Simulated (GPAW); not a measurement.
# RPBE-D4/plane waves (scalar-relativistic datasets, plane-wave cutoff 450 eV) run of GeF2 (SMILES [F][Ge][F])

Aim: a structure relaxation of GeF2. 

Program for the calculation: GPAW 26.7.0.

9 further runs of the same task are left out: 2 for a known fault of the program, 2 that didn't finish, 5 set aside as unsound or not needed.

**What is known from experiment.**

Gas-phase and matrix data for the germanium difluoride molecule, GeF₂

All values here are compiled in reference works and describe the single GeF₂ molecule, not the solid difluoride. The structure is the best established part. Microwave spectroscopy of the gas gives an equilibrium Ge–F bond length of 1.7321 Å [3] and an equilibrium F–Ge–F angle of 97.17° [3] or 97.15° [4]. Being equilibrium parameters, they can be set directly beside a computed energy minimum. The electric dipole moment of the gas-phase molecule is 2.61 D [2].

The electronic origin T₀₀ of the lowest-lying ³B₁ state, measured from the ¹A₁ ground state by electronic spectroscopy of the gas, is 30582.7 cm⁻¹ [5]. It connects the vibrational ground levels of the two states and is neither a vertical excitation energy nor a difference between potential minima.

For the molecule held in a matrix, two sets of stretching wavenumbers are compiled. One places the symmetric stretch ν₁ at 692 cm⁻¹ and the antisymmetric stretch ν₃ at 663 cm⁻¹ [6]; the other has 685 and 655 cm⁻¹ [7]. The sets differ by 7 to 8 cm⁻¹, but in both the symmetric stretch is the higher of the two. The bend ν₂ is given as 263 cm⁻¹ [7], a value that may come from gas-phase work rather than from a matrix. Anharmonicity lowers the observed stretching fundamentals by roughly 1% relative to computed harmonic wavenumbers.

The enthalpy of formation of the gas from the elements at 298 K is −574 ± 20 kJ/mol [1]. An uncertainty of that size, about 0.2 eV per molecule, allows only a coarse check on computed energies.

Sources

[1] a printed reference work, on enthalpies of formation of free radicals
[2] a printed reference work, on electric dipole moments of small molecules
[3] a printed reference work, on gas-phase molecular structures, bond lengths and angles
[4] a printed reference work, on gas-phase structures of small inorganic molecules
[5] a printed reference work, on spectroscopy of triatomic heavy carbene analogs
[6] a printed reference work, on vibrational frequencies of triatomic metal halide molecules
[7] a printed reference work, on vibrational frequencies of triatomic metal halides

This is context; the session makes no direct comparison.

## (1) The structure to begin with

GeF2 has 3 atoms, charge 0, and is taken as a singlet. SMILES: `[F][Ge][F]`. The shape is that of a PBE0-D4/def2-TZVP optimisation. The run starts from this shape.

Bond lengths: F1–Ge2 1.745 Å, Ge2–F3 1.745 Å. Angles: F1–Ge2–F3 97.2°.

## (2) A structure relaxation at RPBE-D4/plane waves (scalar-relativistic datasets, plane-wave cutoff 450 eV)

Contents of f2ge.xyz:

```xyz
3

F     -0.675900    -1.101800    -0.497500
Ge     0.637500    -0.295200     0.320200
F      0.027600     1.332100     0.164100
```

Contents of f2ge.py:

```python
from ase.calculators.mixing import SumCalculator
from ase.io import read, write
from ase.optimize.sciopt import SciPyFminCG
from dftd4.ase import DFTD4
from gpaw import GPAW, PW

# Structure
system = read("f2ge.xyz")
system.set_cell([13.0, 13.0, 13.0])
system.center()

# Ground state
calc = GPAW(mode=PW(450), xc="RPBE", maxiter=60, symmetry="off", txt="f2ge.txt")
system.calc = SumCalculator([DFTD4(method="RPBE"), calc])

opt = SciPyFminCG(system, trajectory="f2ge.traj")
converged = opt.run(fmax=0.05, steps=100)
print("Converged:", converged)
print(f"Final energy = {system.get_potential_energy():.5f} eV")
print(f"r(Ge1-F0)               {system.get_distance(1, 0):.4f} Ang")
print(f"r(F2-Ge1)               {system.get_distance(2, 1):.4f} Ang")
write("relaxed.xyz", system)
```

Command:

```sh
python3 f2ge.py
```

Standard output:

```text
Step     Time          Energy          fmax
SciPyFminCG:    0 hh:mm:ss      -12.537525        1.698930
SciPyFminCG:    1 hh:mm:ss      -12.591905        0.329219
SciPyFminCG:    2 hh:mm:ss      -12.594806        0.165353
SciPyFminCG:    3 hh:mm:ss      -12.595702        0.192814
SciPyFminCG:    4 hh:mm:ss      -12.597325        0.157200
SciPyFminCG:    5 hh:mm:ss      -12.597970        0.065617
SciPyFminCG:    6 hh:mm:ss      -12.600086        0.083641
SciPyFminCG:    7 hh:mm:ss      -12.600206        0.057265
SciPyFminCG:    8 hh:mm:ss      -12.600669        0.043741
Converged: True
Final energy = -12.60067 eV
r(Ge1-F0)               1.7918 Ang
r(F2-Ge1)               1.7904 Ang
```

f2ge.txt (excerpt; [...] marks lines left out):

```text
[...]
  mode=PW(ecut=450.00000000000006),
[...]
Converged in 9 steps
[...]
dipole moment: (0.431801, -0.183736, 0.218429)  # |e|*Ang
[...]
Converged in 8 steps
[...]
dipole moment: (0.481616, -0.171579, 0.270160)  # |e|*Ang
[...]
|iter     |     time |      energy | eigst |  dens |
[...]
|iter:   1| 00:01:42 |  -12.454519c| -2.87 |       |
[...]
|iter:   7| 00:01:46 |  -12.453147c| -7.51c| -4.13c|
Converged in 7 steps
[...]
Energy contributions relative to reference atoms: (reference = -62536.502450)
Energy contributions:
  Kinetic:          13.563404
  Coulomb:         -14.677133
  Zero:              0.499063
  External:          0.000000
  Xc:              -11.838480
  Entropy:           0.000000
  Spinorbit:         0.000000
  ----------------------------
  Free energy:     -12.453147
  Extrapolated:    -12.453147
dipole moment: (0.487414, -0.183695, 0.268068)  # |e|*Ang
Fermi level: -5.536
Eigenvalues  # (at kpt = [0.000, 0.000, 0.000])
| band index |      eig [eV] | occ [0-2] |
|------------|---------------|-----------|
|          0 |       -28.769 |     2.000 |
|          1 |       -28.346 |     2.000 |
|          2 |       -13.446 |     2.000 |
[... 8 lines of this table left out ...]
|         11 |        -0.606 |     0.000 |
Gap: 4.358 eV
Transition (v -> c):
[...]
Forces  # eV/Ang
|        x |        y |       z |
|----------|----------|---------|
| -0.01096 | -0.03047 | 0.00265 |  # F    0
|  0.01815 | -0.03007 | 0.01518 |  # Ge   1
|  0.01160 |  0.06910 | 0.00749 |  # F    2
Force computation time: 0.306  # s
timing:  # [seconds]
  Total:  106.746  # ━━━━━━━━━━━━━━━━━━━━━━━━━━━━━━━━━━━━━━━━━━━━━━━━━━━━━━━━
  Init:     0.883  # ╸
  SCF:     88.818  # ━━━━━━━━━━━━━━━━━━━━━━━━━━━━━━━━━━━━━━━━━━━━━━╸
  Forces:   6.217  # ━━━╸
  Move:    10.238  # ━━━━━╸
```

It took 1.8 min on 1 thread of Arm Neoverse V2, shared host; peak memory 0.6 GiB.

Step by step:

```
step  energy from the first frame kept (eV)  largest force (eV/Å)
   0                                 0.0000                1.6989
   1                                -0.0544                0.3292
   2                                -0.0573                0.1654
   3                                -0.0582                0.1928
   4                                -0.0598                0.1572
   5                                -0.0604                0.0656
   6                                -0.0626                0.0836
   7                                -0.0627                0.0573
   8                                -0.0631                0.0437
```

After the run. Bond lengths: F1–Ge2 1.792 Å, Ge2–F3 1.790 Å. Angles: F1–Ge2–F3 97.4°.

## (3) Summary of results

Level: RPBE-D4/plane waves (scalar-relativistic datasets, plane-wave cutoff 450 eV).

```
                                              quantity          value
energy as printed (from the program's reference atoms)    -12.6007 eV
                                         dipole moment         2.81 D
                   HOMO energy (from the vacuum level)       -7.89 eV
                   LUMO energy (from the vacuum level)       -3.53 eV
                                         HOMO–LUMO gap        4.36 eV
                                     dispersion energy  -14.23 kJ/mol
```

What this shows: At the final geometry: Bond lengths: F1–Ge2 1.792 Å, Ge2–F3 1.790 Å. Angles: F1–Ge2–F3 97.4°. The optimisation took 8 steps and changed the energy by -0.063 eV.
